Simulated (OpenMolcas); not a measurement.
# OF2 (oxygen difluoride): a chain of runs

Aim: the energy (HF/ANO-S-MB), then the excited states (CASSCF(6,5)/ANO-S-VDZP), then the vertical excitations (CASPT2(6,5)/ANO-S-VDZP) of OF2 (oxygen difluoride). 

The results are computed with OpenMolcas 26.06.

**Experimental background.**

Oxygen difluoride, F₂O: measured properties of the free molecule

Oxygen difluoride is a bent molecule of C₂ᵥ symmetry, in which two equal single bonds join the fluorine atoms to a central oxygen that keeps two lone pairs. All values here are for the gas and come from reference works.

Microwave spectroscopy gives an equilibrium O–F distance of 1.4053 Å and an equilibrium F–O–F angle of 103.07° [6]. Another compilation lists 1.42 Å [5], an older value that is too long by about 0.015 Å. The angle hardly changes between compilations: 103.1° for the effective r₀ structure [4] and 103.2° [5].

Because the two fluorine atoms lie close to the axis of least inertia, the molecule is a near-prolate asymmetric top. Its rotational constants in the ground vibrational level are A₀ = 1.961 cm⁻¹, B₀ = 0.363 cm⁻¹ and C₀ = 0.306 cm⁻¹ [4].

Although the bonds are polar, the total dipole moment is small, listed as 0.297 D [7] and 0.30 D [8]. A further entry of 0.2 D [5] is old and coarse, and is too low.

The bonds are weak, and the molecule lies slightly above its elements in enthalpy. The formation enthalpy of the ideal gas at 0 K is 6.40 ± 0.38 kcal/mol [3]. The standard enthalpy of formation is given as 24.7 kJ/mol [1], or about 5.9 kcal/mol; an older compiled value at 298.15 K is 5.5 kcal/mol [2], which is somewhat low. The step from 6.40 to 5.9 kcal/mol is about what the heat contents of the molecule and its elements require between 0 K and room temperature. Zero-point energy matters here: it raises the 0 K formation enthalpy by roughly 0.7 kcal/mol over the static reaction energy, which is more than the quoted uncertainty.

Sources

[1] a printed reference work, on thermochemical data of elements and inorganic compounds
[2] a printed reference work, on heats and free energies of formation, inorganic compounds
[3] a printed reference work, on enthalpies of formation of small gas molecules
[4] a printed reference work, on rotational constants and geometry of small molecules
[5] a printed reference work, on dipole moments and bond data of small molecules
[6] a printed reference work, on gas-phase molecular structures of inorganic molecules
[7] a printed reference work, on dielectric and surface properties of inorganic substances
[8] a printed reference work, on bond lengths and dipole moments of small molecules

This is context; the session makes no direct comparison.

## (1) The structure to begin with

OF2 has 3 atoms, charge 0, and is taken as a singlet. SMILES: `FOF`. The coordinates come from a GFN2-xTB relaxation.

Bond lengths: F1–O2 1.366 Å, O2–F3 1.366 Å. Angles: F1–O2–F3 106.0°.

## (2) A single-point energy at HF/ANO-S-MB (run 1)

step1.input

```
&GATEWAY
 Coord
 3
 bohr
 F      1.80693722    -0.62461118     0.92766655
 O      0.00137950     1.02971177     0.11351585
 F     -1.80831672    -0.40510059    -1.04118240
 Basis = ANO-S-MB
 Group = NoSym

&SEWARD

&SCF
 PrOrbitals = 1 1
```

On the command line:

```
$ export MOLCAS_MEM=1860
$ pymolcas step1.input > step1.log
```

What it wrote:

```text
--- Start Module: gateway ---
[...]
--- Stop Module: gateway /rc=_RC_ALL_IS_WELL_ ---
--- Start Module: seward ---
[...]
      Basis functions           15
--- Stop Module: seward /rc=_RC_ALL_IS_WELL_ ---
--- Start Module: scf ---
[...]
       Convergence after   9 Iterations
[...]
::    Total SCF energy                               -273.3833806856
[...]
      Total spin, S                                     0.0000000000
[...]
      Total electronic charge=   26.000000
      Total            charge=   -0.000000
[...]
      Dipole Moment (debye):
      Origin of the operator (angstrom)=   -0.0000   -0.0303   -0.0033
                   X=  6.2218E-04               Y= -1.7025E-02               Z= -1.5213E-03           Total=  1.7104E-02
      Quadrupole Moment (debye*angstrom):
[...]
--- Stop Module: scf /rc=_RC_ALL_IS_WELL_ ---
[...]
```

Run time: 1.7 s. Hardware: 1 thread of Arm Neoverse V1, shared host; peak memory 0.37 GiB.

## (3) The vertical excitations at CASSCF(6,5)/ANO-S-VDZP (RICD fitting, 3 states averaged) (run 2)

step2.inp

```
&GATEWAY
Coord
3
bohr
F      1.80693722    -0.62461118     0.92766655
O      0.00137950     1.02971177     0.11351585
F     -1.80831672    -0.40510059    -1.04118240
Basis=ANO-S-MB
Group=NoSym
&SEWARD
&RASSCF
FileOrb=$CurrDir/step1.ScfOrb
Spin=1
Nactel=6 0 0
Inactive=10
Ras2=5
CIRoot=3 3 1
OrbListing=Nothing
>>> COPY $Project.RunFile RUNFIL1
>>> COPY $Project.RasOrb INPORB
&GATEWAY
Coord
3
bohr
F      1.80693722    -0.62461118     0.92766655
O      0.00137950     1.02971177     0.11351585
F     -1.80831672    -0.40510059    -1.04118240
Basis=ANO-S-VDZP
Group=NoSym
RICD
&SEWARD
>>> COPY $Project.RunFile RUNFIL2
&EXPBAS
&RASSCF
FileOrb=$Project.ExpOrb
Spin=1
Nactel=6 0 0
Inactive=10
Ras2=5
CIRoot=3 3 1
OrbListing=Nothing
OrbAppear=Compact
```

On the command line:

```
$ export MOLCAS_MEM=1860
$ pymolcas step2.inp > step2.log
```

What it wrote:

```text
--- Start Module: gateway ---
[...]
--- Stop Module: gateway /rc=_RC_ALL_IS_WELL_ ---
[...]
      Basis functions           15
[...]
      Number of active orbitals                  5
[...]
      Spin quantum number                      0.0
[...]
      Active orbitals                            5
[...]
      Number of CSFs                            50
[...]
      Number of root(s) required                 3
[...]
      Convergence after 15 iterations
[...]
      printout of CI-coefficients larger than  0.05 for root  1
      energy=    -273.482254
      conf/sym  11111     Coeff  Weight
             1  22200  -0.95056 0.90356
             7  2u2d0   0.10397 0.01081
            17  u220d  -0.08841 0.00782
            23  20220   0.12402 0.01538
            26  20202   0.06777 0.00459
            30  ud2ud  -0.18285 0.03343
[...]
      Natural orbitals and occupation numbers for root  1
      sym 1:   1.919555   1.917898   1.996421   0.091929   0.074197
      Natural orbitals and occupation numbers for root  2
      sym 1:   1.900789   1.971930   1.000000   0.998524   0.128757
      Natural orbitals and occupation numbers for root  3
      sym 1:   1.947313   1.900121   1.000000   0.162220   0.990346
      ************************************************************************************************************************
      *                                                    Final results                                                     *
[...]
::    RASSCF root number  1 Total energy:   -273.48225352
::    RASSCF root number  2 Total energy:   -273.25566426
::    RASSCF root number  3 Total energy:   -273.21501601
[...]
      Basis functions           42
[...]
--- Start Module: expbas ---
[...]
      Convergence after 10 iterations
[...]
      Natural orbitals and occupation numbers for root  1
      sym 1:   1.925322   1.919513   1.995564   0.088842   0.070758
      Natural orbitals and occupation numbers for root  2
      sym 1:   1.907585   1.971935   1.000000   0.999914   0.120566
      Natural orbitals and occupation numbers for root  3
      sym 1:   1.956392   1.906237   1.000000   0.141544   0.995826
      ************************************************************************************************************************
      *                                                    Final results                                                     *
[...]
::    RASSCF root number  1 Total energy:   -273.62048804
::    RASSCF root number  2 Total energy:   -273.37806890
::    RASSCF root number  3 Total energy:   -273.35435569
[...]
      Total electronic charge=   26.000000
      Total            charge=   -0.000000
[...]
```

Run time: 5.4 s. Hardware: 1 thread of Arm Neoverse V1, shared host; peak memory 0.37 GiB.

The roots found:

| excited state | energy (eV) |
| --- | --- |
| 1 | 6.597 |
| 2 | 7.242 |

## (4) The vertical excitations at CASPT2(6,5)/ANO-S-VDZP (RICD fitting, ipea shift 0.25 Eh, pt2 variant MS, 3 states averaged) (run 3)

step3.inp

```
* F2O CASPT2
>>> EXPORT MOLCAS_PRINT=2

&GATEWAY
  Coord
  3
  bohr
  F      1.80693722    -0.62461118     0.92766655
  O      0.00137950     1.02971177     0.11351585
  F     -1.80831672    -0.40510059    -1.04118240
  Basis
  ANO-S-VDZP
  Group
  NoSym
  RICD

&SEWARD

&RASSCF
  FileOrb
  $CurrDir/step2.RasOrb
  Spin
  1
  Nactel
  6 0 0
  Inactive
  10
  Ras2
  5
  CIRoot
  3 3 1
  OrbListing
  Nothing
  OrbAppear
  Compact

&CASPT2
  Multistate
  all
  Imaginary
  0.2

&RASSI
  NrOfJobIphs
  1 all
  IphNames
  JOBMIX
  EJob
```

On the command line:

```
$ export MOLCAS_MEM=1860
$ pymolcas step3.inp > step3.log
```

What it wrote:

```text
--- Start Module: gateway ---
[...]
--- Stop Module: gateway /rc=_RC_ALL_IS_WELL_ ---
[...]
      Basis functions           42
[...]
      Number of active orbitals                  5
[...]
      Spin quantum number                      0.0
[...]
      Active orbitals                            5
[...]
      Number of CSFs                            50
[...]
      Number of root(s) required                 3
[...]
      Convergence after  4 iterations
[...]
      printout of CI-coefficients larger than  0.05 for root  1
      energy=    -273.620487
      conf/sym  11111     Coeff  Weight
             1  22200  -0.95305 0.90830
             7  2u2d0   0.09573 0.00916
            17  u220d  -0.08364 0.00700
            23  20220   0.12554 0.01576
            26  20202   0.06623 0.00439
            30  ud2ud  -0.16671 0.02779
[...]
      Natural orbitals and occupation numbers for root  1
      sym 1:   1.925322   1.919514   1.995564   0.088842   0.070757
      Natural orbitals and occupation numbers for root  2
      sym 1:   1.907586   1.971936   1.000000   0.999915   0.120564
      Natural orbitals and occupation numbers for root  3
      sym 1:   1.956392   1.906240   1.000000   0.141542   0.995827
      ************************************************************************************************************************
      *                                                    Final results                                                     *
[...]
::    RASSCF root number  1 Total energy:   -273.62048706
::    RASSCF root number  2 Total energy:   -273.37806915
[...]
      Total electronic charge=   26.000000
      Total            charge=   -0.000000
[...]
      Dipole Moment (debye):
      Origin of the operator (angstrom)=   -0.0000   -0.0303   -0.0033
                   X= -1.6024E-02               Y=  6.1177E-01               Z=  5.8157E-02           Total=  6.1474E-01
      Quadrupole Moment (debye*angstrom):
[...]
--- Start Module: caspt2 ---
[...]
::    MS-CASPT2 Root  3     Total energy:   -273.88140399
[...]
--- Stop Module: caspt2 /rc=_RC_ALL_IS_WELL_ ---
[...]
::    RASSI State    1     Total energy:    -274.11184886049341
::    RASSI State    2     Total energy:    -273.90790186268202
::    RASSI State    3     Total energy:    -273.88140399251608
[...]
  SPIN-FREE ENERGIES:
  (Shifted by EMIN (a.u.) =       -274.1118488605)
 SF State       Relative EMIN(au)   Rel lowest level(eV)    D:o, cm**(-1)
     1             0.0000000000        0.0000000000              0.0000
     2             0.2039469978        5.5496805312          44761.1922
     3             0.2304448680        6.2707243109          50576.8024
[...]
```

Wall time 3.6 s (1 thread of Arm Neoverse V1, shared host); peak memory 0.081 GiB.

The roots found:

| excited state | energy (eV) | strength |
| --- | --- | --- |
| 1 | 5.550 | 0.0022 |
| 2 | 6.271 | 0.0000 |

## (5) Summary of results

| quantity | value |
| --- | --- |
| run 1, HF/ANO-S-MB: total energy | -273.38338 Eh |
| run 1, HF/ANO-S-MB: dipole moment | 0.02 D |
| run 1, HF/ANO-S-MB: HOMO energy | -16.98 eV |
| run 1, HF/ANO-S-MB: LUMO energy | 2.74 eV |
| run 1, HF/ANO-S-MB: HOMO–LUMO gap | 19.72 eV |
| run 2, CASSCF(6,5)/ANO-S-VDZP: energy of the lowest of 3 roots | -273.62049 Eh |
| run 2, CASSCF(6,5)/ANO-S-VDZP: dipole moment (CASSCF density) | 0.31 D |
| run 2, CASSCF(6,5)/ANO-S-VDZP: lowest excitation energy within this active space | 6.60 eV |
| run 3, CASPT2(6,5)/ANO-S-VDZP: energy of the lowest of 3 roots | -274.11185 Eh |
| run 3, CASPT2(6,5)/ANO-S-VDZP: dipole moment (CASSCF density) | 0.31 D |
| run 3, CASPT2(6,5)/ANO-S-VDZP: lowest excitation energy within this active space | 5.55 eV |

**Reading.** Mulliken charges (run 1, HF/ANO-S-MB) run from -0.07 on F1 to +0.15 on O2. The orbitals (run 2, CASSCF(6,5)/ANO-S-VDZP) are averaged over several states, so each root lies above its own optimum (it can stand above Hartree-Fock), and forces and dipoles share that bias. The basis has no diffuse functions, so Rydberg states are missing or pushed up, and the true lowest state may lie lower. The orbitals (run 3, CASPT2(6,5)/ANO-S-VDZP) are averaged over several states, so each root lies above its own optimum (it can stand above Hartree-Fock), and forces and dipoles share that bias.
